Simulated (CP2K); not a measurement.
# MP2/def2-TZVP run of GeH3Cl (chlorogermane)

What is the energy change on altering one bond length of GeH3Cl (chlorogermane) at MP2/def2-TZVP? 

The calculation is run with CP2K 2026.2.

2 further runs of the same task are left out: 2 that didn't finish.

**What is known from experiment.**

The values here refer to the free GeH₃Cl molecule, a symmetric top of C₃ᵥ symmetry, and all are compiled values from reference works. The Ge–Cl bond length is 2.150 Å, from infrared and microwave spectroscopy of the gas [3]. The total electric dipole moment in the gas phase is 2.13 ± 0.02 D [2].

Vibrational spectroscopy of the gas gives all six fundamentals, three of species a₁ and three doubly degenerate ones of species e. The Ge–H stretches lie at 2121 cm⁻¹ (ν₁, a₁) and 2129.1 cm⁻¹ (ν₄, e) [1]. The GeH₃ deformations follow at 848 cm⁻¹ (ν₂, a₁) and 874.7 cm⁻¹ (ν₅, e), and the GeH₃ rock at 603.9 cm⁻¹ (ν₆, e) [1]. The lowest fundamental, mainly the Ge–Cl stretch, is at 423 cm⁻¹ (ν₃, a₁) [1]. The two Ge–H stretches are thus only about 8 cm⁻¹ apart, with the degenerate one higher, while the two deformations differ by about 27 cm⁻¹ in the same order.

These are observed fundamentals, and anharmonicity places the two Ge–H stretches some tens of cm⁻¹ below the corresponding harmonic frequencies, with much smaller effects expected for the Ge–Cl stretch. The compiled values suit a general check of a calculation better than a fine test.

Sources

[1] a printed reference work, on vibrational frequencies of small polyatomic molecules
[2] a printed reference work, on gas-phase electric dipole moments of inorganic molecules
[3] a printed reference work, on gas-phase molecular structures, bond lengths and angles

This is context; the session makes no direct comparison.

## Step 1: The molecule

GeH3Cl has 5 atoms, charge 0, and is taken as a singlet. SMILES: `[Cl][GeH3]`. Geometry: relaxed at PBE0-D4/def2-TZVP.

Bond lengths: Cl1–Ge2 2.155 Å, Ge2–H3 1.532 Å, Ge2–H4 1.532 Å, Ge2–H5 1.532 Å. Angles: Cl1–Ge2–H3 107.1°, Cl1–Ge2–H4 107.1°, Cl1–Ge2–H5 107.1°, H3–Ge2–H4 111.7°, H3–Ge2–H5 111.7°, H4–Ge2–H5 111.7°.

## Step 2: The energy at MP2/def2-TZVP

mol.inp reads:

```
&GLOBAL
  PROJECT_NAME mol
  RUN_TYPE ENERGY
  PRINT_LEVEL MEDIUM
&END GLOBAL
&FORCE_EVAL
  METHOD QS
  &DFT
    BASIS_SET_FILE_NAME ./def2_tzvp.basis
    POTENTIAL_FILE_NAME POTENTIAL
    &QS
      METHOD GAPW
      EPS_DEFAULT 1.0E-10
    &END QS
    &MGRID
      CUTOFF 280
      REL_CUTOFF 50
      NGRIDS 4
    &END MGRID
    &POISSON
      PERIODIC NONE
      POISSON_SOLVER MULTIPOLE
    &END POISSON
    &SCF
      SCF_GUESS ATOMIC
      EPS_SCF 1.0E-07
      MAX_SCF 100
      ADDED_MOS 10
      &DIAGONALIZATION
        ALGORITHM STANDARD
      &END DIAGONALIZATION
      &MIXING
        METHOD DIRECT_P_MIXING
        ALPHA 0.4
      &END MIXING
    &END SCF
    &XC
      &XC_FUNCTIONAL NONE
      &END XC_FUNCTIONAL
      &HF
        FRACTION 1
        &SCREENING
          EPS_SCHWARZ 1.0E-10
        &END SCREENING
        &MEMORY
          MAX_MEMORY 1050
        &END MEMORY
      &END HF
      &WF_CORRELATION
        &MP2
          METHOD DIRECT_CANONICAL
        &END MP2
        MEMORY 900
      &END WF_CORRELATION
    &END XC
    &PRINT
      &MOMENTS
        PERIODIC F
        REFERENCE COM
        MAX_MOMENT 1
      &END MOMENTS
      &MO ON
        ENERGIES T
        OCCUPATION_NUMBERS T
        NDIGITS 6
        &EACH
          QS_SCF 0
        &END EACH
        ADD_LAST NUMERIC
      &END MO
      &LOWDIN ON
      &END LOWDIN
      &HIRSHFELD OFF
      &END HIRSHFELD
    &END PRINT
  &END DFT
  &SUBSYS
    &CELL
      ABC 9.9 9.3 9.4
      PERIODIC NONE
    &END CELL
    &COORD
      Cl    -1.875800    -0.025100     0.641300
      Ge     0.161800    -0.013900    -0.060600
      H      0.160400     0.656200    -1.438100
      H      0.619000    -1.473700    -0.140600
      H      0.984500     0.782900     0.956700
    &END COORD
    &TOPOLOGY
      &CENTER_COORDINATES
      &END CENTER_COORDINATES
    &END TOPOLOGY
    &KIND Cl
      BASIS_SET def2-TZVP
      POTENTIAL ALL
      LEBEDEV_GRID 194
      RADIAL_GRID 100
    &END KIND
    &KIND Ge
      BASIS_SET def2-TZVP
      POTENTIAL ALL
      LEBEDEV_GRID 194
      RADIAL_GRID 100
    &END KIND
    &KIND H
      BASIS_SET def2-TZVP
      POTENTIAL ALL
      LEBEDEV_GRID 194
      RADIAL_GRID 100
    &END KIND
  &END SUBSYS
&END FORCE_EVAL
```

Command:

```bash
$ OMP_NUM_THREADS=1 cp2k.psmp mol.inp > mol.out
```

Standard output:

```text
CP2K| version string:                                       CP2K version 2026.2
[...]
 GLOBAL| Method name                                                        CP2K
[...]
 GLOBAL| Run type                                                         ENERGY
[...]
 DFT| Spin restricted Kohn-Sham (RKS) calculation                            RKS
 DFT| Multiplicity                                                             1
[...]
 DFT| Charge                                                                   0
[...]
 QS| Method:                                                                GAPW
[...]
 QS| Density cutoff [a.u.]:                                                140.0
[...]
 QS| Relative density cutoff [a.u.]:                                        25.0
[...]
                             - Atoms:                                          5
[...]
                             - Spherical basis functions:                    103
[...]
 Number of electrons:                                                         52
[...]
     1 P_Mix/Diag. 0.40E+00   11.3     0.45857195     -2536.7739108205 -2.54E+03
[...]
    16 DIIS/Diag.  0.16E-06    0.6     0.00000003     -2536.6651950959  1.82E-12
  *** SCF run converged in    16 steps ***
[...]
  Overlap energy of the core charge distribution:               0.00001677874883
  Self energy of the core charge distribution:               -738.00915711859750
  Core Hamiltonian energy:                                  -1968.96141598237750
  Hartree energy:                                             140.71843251940524
  Exchange-correlation energy:                                  0.00000000000000
  Hartree-Fock Exchange energy:                              -106.18895235750782
[...]
                     Mulliken Population Analysis
 #  Atom  Element  Kind  Atomic population                           Net charge
       1     Cl       1         17.409695                             -0.409695
       2     Ge       2         31.570217                              0.429783
       3     H        3          1.006148                             -0.006148
       4     H        3          1.006834                             -0.006834
       5     H        3          1.007106                             -0.007106
 # Total charge                             52.000000                 -0.000000
[...]
  Dipole moment [Debye]
    X=  0.2059126E+01 Y=  0.6577340E-02 Z= -0.7168643E+00  Total=      2.1803529
[...]
 ENERGY| Total FORCE_EVAL ( QS ) energy [hartree]          -2537.354738144491876
[...]
```

Run time: 29 s. Hardware: 1 thread of Arm Neoverse V1, shared host; peak memory 0.59 GiB.

## Step 3: The distorted shape

run.inp reads:

```
&GLOBAL
 PROJECT run
 RUN_TYPE ENERGY
 PRINT_LEVEL MEDIUM
&END GLOBAL
&FORCE_EVAL
 METHOD Quickstep
 &DFT
  BASIS_SET_FILE_NAME ./def2_tzvp.basis
  POTENTIAL_FILE_NAME POTENTIAL
  &QS
   METHOD GAPW
   EPS_DEFAULT 1.0E-10
  &END QS
  ! real-space grids
  &MGRID
   CUTOFF 280
   REL_CUTOFF 50
   NGRIDS 4
  &END MGRID
  ! cluster boundary conditions
  &POISSON
   PERIODIC NONE
   POISSON_SOLVER MULTIPOLE
  &END POISSON
  ! self-consistent field
  &SCF
   SCF_GUESS ATOMIC
   EPS_SCF 1.0E-06
   MAX_SCF 40
   &OT
    MINIMIZER DIIS
    PRECONDITIONER FULL_ALL
   &END OT
   &OUTER_SCF
    EPS_SCF 1.0E-06
    MAX_SCF 10
   &END OUTER_SCF
  &END SCF
  ! exchange and correlation
  &XC
   &XC_FUNCTIONAL NONE
   &END XC_FUNCTIONAL
   &HF
    FRACTION 1
    &SCREENING
     EPS_SCHWARZ 1.0E-10
    &END SCREENING
    &MEMORY
     MAX_MEMORY 1050
    &END MEMORY
   &END HF
   &WF_CORRELATION
    &MP2
     METHOD DIRECT_CANONICAL
    &END MP2
    MEMORY 900
   &END WF_CORRELATION
  &END XC
  &PRINT
   &MOMENTS
    PERIODIC F
    REFERENCE COM
    MAX_MOMENT 1
   &END MOMENTS
   &MO_CUBES
    NLUMO 1
    NHOMO -1
    WRITE_CUBE F
   &END MO_CUBES
   &LOWDIN ON
   &END LOWDIN
   &HIRSHFELD OFF
   &END HIRSHFELD
  &END PRINT
 &END DFT
 &SUBSYS
  ! vacuum box
  &CELL
   ABC 10.8 10.2 10.6
   PERIODIC NONE
  &END CELL
  &COORD
   Cl    -2.863033    -0.981253    -0.579451
   Ge    -0.825433    -0.970053    -1.281351
   H     -0.826833    -0.299953    -2.658851
   H     -0.368233    -2.429853    -1.361351
   H      0.984500     0.782900     0.956700
  &END COORD
  &TOPOLOGY
   &CENTER_COORDINATES
   &END CENTER_COORDINATES
  &END TOPOLOGY
  &KIND Cl
   BASIS_SET def2-TZVP
   POTENTIAL ALL
   LEBEDEV_GRID 194
   RADIAL_GRID 100
  &END KIND
  &KIND Ge
   BASIS_SET def2-TZVP
   POTENTIAL ALL
   LEBEDEV_GRID 194
   RADIAL_GRID 100
  &END KIND
  &KIND H
   BASIS_SET def2-TZVP
   POTENTIAL ALL
   LEBEDEV_GRID 194
   RADIAL_GRID 100
  &END KIND
 &END SUBSYS
&END FORCE_EVAL
```

Command:

```bash
$ OMP_NUM_THREADS=1 cp2k.psmp -i run.inp > run.out 2>&1
```

Standard output, cut to the lines that bear on the results:

```text
CP2K| version string:                                       CP2K version 2026.2
[...]
 GLOBAL| Method name                                                        CP2K
[...]
 GLOBAL| Run type                                                         ENERGY
[...]
 DFT| Spin restricted Kohn-Sham (RKS) calculation                            RKS
 DFT| Multiplicity                                                             1
[...]
 DFT| Charge                                                                   0
[...]
 QS| Method:                                                                GAPW
[...]
 QS| Density cutoff [a.u.]:                                                140.0
[...]
 QS| Relative density cutoff [a.u.]:                                        25.0
[...]
                             - Atoms:                                          5
[...]
                             - Spherical basis functions:                    103
[...]
 Number of electrons:                                                         52
[...]
     1 OT DIIS     0.15E+00   11.1     0.78882007     -2376.7442542464 -2.38E+03
[...]
    11 OT DIIS     0.15E+00    0.6     0.00000093     -2536.4691609149  5.82E-09
  *** SCF run converged in    11 steps ***
[...]
  Overlap energy of the core charge distribution:               0.00001127289760
  Self energy of the core charge distribution:               -738.00915711859750
  Core Hamiltonian energy:                                  -1969.25293549378830
  Hartree energy:                                             141.00072073980428
  Exchange-correlation energy:                                  0.00000000000000
  Hartree-Fock Exchange energy:                              -105.94966994530058
[...]
                     Mulliken Population Analysis
 #  Atom  Element  Kind  Atomic population                           Net charge
       1     Cl       1         17.335299                             -0.335299
       2     Ge       2         31.555035                              0.444965
       3     H        3          0.947529                              0.052471
       4     H        3          0.947898                              0.052102
[...]
  Dipole moment [Debye]
    X= -0.3419386E+00 Y= -0.1900980E+01 Z= -0.2992243E+01  Total=      3.5614833
[...]
 HOMO - LUMO gap [eV] :    6.575585
[...]
 ENERGY| Total FORCE_EVAL ( QS ) energy [hartree]          -2537.181108721730652
[...]
```

It took 52 s on 1 thread of Arm Neoverse V1, shared host; peak memory 0.73 GiB.

## Step 4: Summary of results

At MP2/def2-TZVP:

```
                                                                quantity           value
                                               first shape: total energy  -2537.35474 Eh
    first shape: dipole moment (of the density that the program reports)          2.18 D
                        first shape: HOMO energy (Hartree–Fock orbitals)       -12.05 eV
                        first shape: LUMO energy (Hartree–Fock orbitals)         3.11 eV
                      first shape: HOMO–LUMO gap (Hartree–Fock orbitals)        15.16 eV
                                         first shape: correlation energy      -689.5 mEh
                                           distorted shape: total energy  -2537.18111 Eh
distorted shape: dipole moment (of the density that the program reports)          3.56 D
                    distorted shape: HOMO energy (Hartree–Fock orbitals)        -8.19 eV
                    distorted shape: LUMO energy (Hartree–Fock orbitals)        -1.61 eV
                  distorted shape: HOMO–LUMO gap (Hartree–Fock orbitals)         6.58 eV
                                     distorted shape: correlation energy      -711.9 mEh
      energy change with the Ge2–H5 bond stretched from 1.532 to 3.370 Å        4.725 eV
```

What this shows: One bond (distorted shape) is far stretched, which a spin-restricted single reference describes badly; perturbation theory on it can break down and give far too much correlation. With the Ge2–H5 bond stretched from 1.532 to 3.370 Å the energy rises by 4.72 eV (109 kcal/mol). The first shape isn't relaxed at this level, so the change isn't measured from a minimum. A restricted reference can't describe the breaking bond well at this length.
